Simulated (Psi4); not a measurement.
**CF4 (tetrafluoromethane) at TPSSh/6-311+G(d,p) (density fitting, sweep point 2)**

Aim: energy and forces of CF4 (tetrafluoromethane). The job is set up through a Python script.

Program for the calculation: Psi4 1.11.

3 further runs of the same task are left out: 3 set aside as unsound or not needed.

**Experimental background.**

Reference works give the enthalpy of formation of the gas from the elements as −933.03 kJ/mol under standard conditions [1] and as −933.2 kJ/mol [2]; a compiled value for 0 K is −927.9 kJ/mol [3]. The last is the closest to a calculated reaction energy, but it still contains zero-point motion. That of the molecule amounts to roughly 45 kJ/mol and is offset only in part by that of the elements.

The mean static polarisability, from the dielectric constant, is compiled as 4.270 × 10⁻⁴⁰ C² m² J⁻¹ [5]. A compiled polarisability volume of 38.38 × 10⁻²⁵ cm³ [6] is the same quantity in other units, and the two agree. A dielectric measurement also takes in the vibrational polarisation, which is large for the strongly polar C–F bonds, so a purely electronic polarisability at fixed nuclei lies lower.

The compiled proton affinity is 529.3 kJ/mol [4]. X-ray photoelectron spectroscopy of the free molecule gave a C 1s binding energy of 301.8 ± 0.2 eV, a compiled value from work of 1970 [7].

Two values are less secure. The compiled F 1s binding energy, 695.0 ± 0.2 eV by the same technique [7], is an old one and lies somewhat below later determinations. The first ionisation energy is compiled as 16.0 eV [8], but CF₄⁺ dissociates promptly to CF₃⁺ and F, so this figure is unsuitable for comparison with an adiabatic energy.

Sources

[1] a printed reference work, on standard thermodynamic data of inorganic and organic substances
[2] a printed reference work, on thermochemical and physical properties of inorganic compounds
[3] a printed reference work, on standard thermodynamic properties of substances
[4] a printed reference work, on gas-phase proton affinities of small molecules
[5] a printed reference work, on molecular polarisabilities and hyperpolarisabilities of small molecules
[6] a printed reference work, on physical properties of adsorbate gases and vapors
[7] a printed reference work, on core-level binding energies of small gas molecules
[8] a printed reference work, on ionization and energy loss in detector gases

This is context; the session makes no direct comparison.

## 1. The system as given

CF4: 5 atoms, total charge 0, spin state singlet. SMILES: `FC(F)(F)F`. Geometry: relaxed at PBE0-D4/def2-TZVP.

Bond lengths: F1–C2 1.318 Å, C2–F3 1.318 Å, C2–F4 1.318 Å, C2–F5 1.318 Å. Angles: F1–C2–F3 109.5°, F1–C2–F4 109.5°, F1–C2–F5 109.5°, F3–C2–F4 109.5°, F3–C2–F5 109.5°, F4–C2–F5 109.5°.

## 2. Energy and forces at TPSSh/6-311+G(d,p) (density fitting, sweep point 2)

File cf4.py:

```python
import psi4

psi4.set_memory('1600 MB')
psi4.set_num_threads(1)
psi4.set_output_file('cf4.out', False)

geom = psi4.geometry("""
0 1
F     -0.850100     0.025300     0.989500
C      0.010000    -0.014700    -0.008300
F      1.157500    -0.501300     0.420100
F     -0.464000    -0.786000    -0.966200
F      0.196600     1.203000    -0.476700
symmetry c1
""")

psi4.set_options(dict(basis='6-311+G**', scf_type='df', guess='core'))

result = psi4.gradient("tpssh")
print('gradient / Eh bohr^-1')
print(result.np.round(6))
```

Run with:

```sh
$ python cf4.py
```

cf4.out:

```text
[...]
  Running in c1 symmetry.
[...]
  Nuclear repulsion =  206.220055212762844
[...]
  Multiplicity = 1
[...]
  Nalpha       = 21
  Nbeta        = 21
[...]
    Number of basis functions: 110
[...]
   @DF-RKS iter   1:  -383.04500452480937   -3.83045e+02   1.40318e-01 ADIIS
[...]
   @DF-RKS iter  12:  -437.61083709719014   -2.55795e-12   1.31185e-09 DIIS
[...]
    Orbital Energies [Eh]
    ---------------------
    Doubly Occupied:
       1A    -24.668840     2A    -24.668828     3A    -24.668813
       4A    -24.668799     5A    -10.460017     6A     -1.370185
       7A     -1.254127     8A     -1.254106     9A     -1.254083
      10A     -0.723433    11A     -0.632716    12A     -0.632708
      13A     -0.632700    14A     -0.494983    15A     -0.494972
      16A     -0.469318    17A     -0.469311    18A     -0.469305
      19A     -0.423256    20A     -0.423248    21A     -0.423241
[...]
  @DF-RKS Final Energy:  -437.61083709719014
   => Energetics <=
    Nuclear Repulsion Energy =            206.2200552127628441
    One-Electron Energy =               -1017.3157762874868695
    Two-Electron Energy =                 416.2676340412904779
    DFT Exchange-Correlation Energy =     -42.7827500637566374
    Empirical Dispersion Energy =           0.0000000000000000
    VV10 Nonlocal Energy =                  0.0000000000000000
    Total Energy =                       -437.6108370971901422
[...]
 Multipole Moments:
 ------------------------------------------------------------------------------------
     Multipole            Electronic (a.u.)      Nuclear  (a.u.)        Total (a.u.)
 ------------------------------------------------------------------------------------
 L = 1.  Multiply by 2.5417464519 to convert [e a0] to [Debye]
 Dipole X            :         -0.0000267           -0.0000000           -0.0000267
 Dipole Y            :          0.0001457            0.0000257            0.0001715
 Dipole Z            :          0.0000686            0.0000129            0.0000814
 Magnitude           :                                                    0.0001917
[...]
  -Total Gradient:
     Atom            X                  Y                   Z
    ------   -----------------  -----------------  -----------------
       1        0.008861700695    -0.000440437215    -0.010305676114
       2       -0.000011098565     0.000048821542     0.000041327792
       3       -0.011815914337     0.005007373785    -0.004416044490
       4        0.004890412034     0.007924592784     0.009889832144
       5       -0.001888427345    -0.012497956293     0.004769460631
[...]
```

On the terminal:

```text
gradient / Eh bohr^-1
[[ 8.8620e-03 -4.4000e-04 -1.0306e-02]
 [-1.1000e-05  4.9000e-05  4.1000e-05]
 [-1.1816e-02  5.0070e-03 -4.4160e-03]
 [ 4.8900e-03  7.9250e-03  9.8900e-03]
 [-1.8880e-03 -1.2498e-02  4.7690e-03]]
```

Run time: 13 s. Hardware: 1 thread of AMD EPYC 9R45 (Zen 5), shared host; peak memory 0.98 GiB.

## 3. What came out

At TPSSh/6-311+G** (density fitting, sweep point 2):

| quantity | value |
| --- | --- |
| total energy | -437.61084 Eh |
| dipole moment | 0.00 D |
| HOMO energy | -11.52 eV |
| LUMO energy | 0.35 eV |
| HOMO–LUMO gap | 11.86 eV |
| largest force on an atom | 0.699 eV/Å |

In words: The largest force is 0.70 eV/Å: the shape isn't a stationary point for this species at this level.
